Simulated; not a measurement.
**Cr (Im-3m): electronic structure**

Aim: bands, density of states, charges and moments of Cr (Im-3m) at its relaxed cell. The run doesn't test whether this is the element's stable form.

Computed with an electronic-structure code (DFT PBE, scalar-relativistic, plane waves, PAW, unless a step's input says otherwise).

### Step 1. The structure to begin with

Symmetry: Im-3m, No. 229, cubic system. Conventional cell: a = 2.866 Å, b = 2.866 Å, c = 2.866 Å, α = 90.00°, β = 90.00°, γ = 90.00°. Cr (site symmetry m-3m) is surrounded by 8 Cr at 2.48 Å.

As a file:

```cif
data_structure
_symmetry_space_group_name_H-M 'P 1'
_symmetry_Int_Tables_number 1
_cell_length_a 2.8664
_cell_length_b 2.8664
_cell_length_c 2.8664
_cell_angle_alpha 90.000
_cell_angle_beta 90.000
_cell_angle_gamma 90.000
_cell_volume 23.55
loop_
_atom_site_label
_atom_site_type_symbol
_atom_site_fract_x
_atom_site_fract_y
_atom_site_fract_z
_atom_site_occupancy
Cr1 Cr 0.00000 0.00000 0.00000 1
Cr2 Cr 0.50000 0.50000 0.50000 1
```

Starting moments: Cr 1.13, -1.13 μB.

### Step 2. Bands and density of states at the final cell

input.yaml

```yaml
crystal:
  lattice:
    - [2.866430839, 0.0, 0.0]
    - [0.0, 2.866430839, 0.0]
    - [0.0, 0.0, 2.866430839]
  atoms:
    - { symbol: Cr, position: [0.0, 0.0, 0.0], spin: 1.13 }
    - { symbol: Cr, position: [0.5, 0.5, 0.5], spin: -1.13 }
basis:
  ecutwfc: 420
  ecutrho_ratio: 4
kpoints:
  mp_grid: { grid: [16, 16, 16] }
  band_path:
    path:
      - [[0.0, 0.0, 0.0], [0.0, 1.0, 0.0], [0.5, 0.5, 0.0], [0.0, 0.0, 0.0], [0.5, 0.5, 0.5], [0.0, 1.0, 0.0]]
      - [[0.5, 0.5, 0.5], [0.5, 0.5, 0.0]]
    npoints: 14
hamiltonian:
  xc: pbe
scf:
  occupations: { method: gaussian, width: 0.05 }
  lower_state_search: "off"
  n_extra_bands: 14
output:
  forces: true
  stress: true
  eigenvalues: true
  populations: true
  dos: { projected: true, de: 0.02, nscf_kmesh: { grid: [24, 24, 24] } }
  bader: true
magnetization:
  spin_polarized: true
checkpoint:
  read: start.run
  write: ck
  compress: false
  write_wavefunctions: false
  write_every: 100000
```

The run starts from a saved state of the same cell, the folder start.run.

Command:

```console
dft run input.yaml --threads 1 --pin off --max-ram 2560MiB --backend cpu --events-out ev --progress --plain --runs-dir out
```

Q: Predict the outcome of this session. Wanted: pressure; gap; states at the Fermi level; spin moments in spheres.

**Answer**, as computed:

| quantity | value |
| --- | --- |
| pressure | 0.02 GPa |
| gap | none (metal) |
| states at the Fermi level | about 1.1 (mean within 0.5 eV; 0.59 at the level itself) per eV per cell |
| spin moments in spheres | Cr 1.02, -1.02 μB |

What this shows: Only this one magnetic order is considered here. There is no gap at this level of theory. A measured lattice constant a of Cr is 2.884 Å (298 K; a printed reference work, textbook); the calculated 2.866 Å misses it by -0.6 %. The calculation is for 0 K without zero-point motion.

**Sources of the measured values.**

From a printed reference work, textbook, for a bulk crystal of Cr at 298 K: lattice constant a 2.884 Å.

Cost: the run behind this (2 atoms in its input, 2 SCF iterations) took 48 s of wall time on one thread of Intel Xeon at 2.7 GHz, with a peak memory of 0.57 GiB. The host was shared with other jobs. The program was a development build.
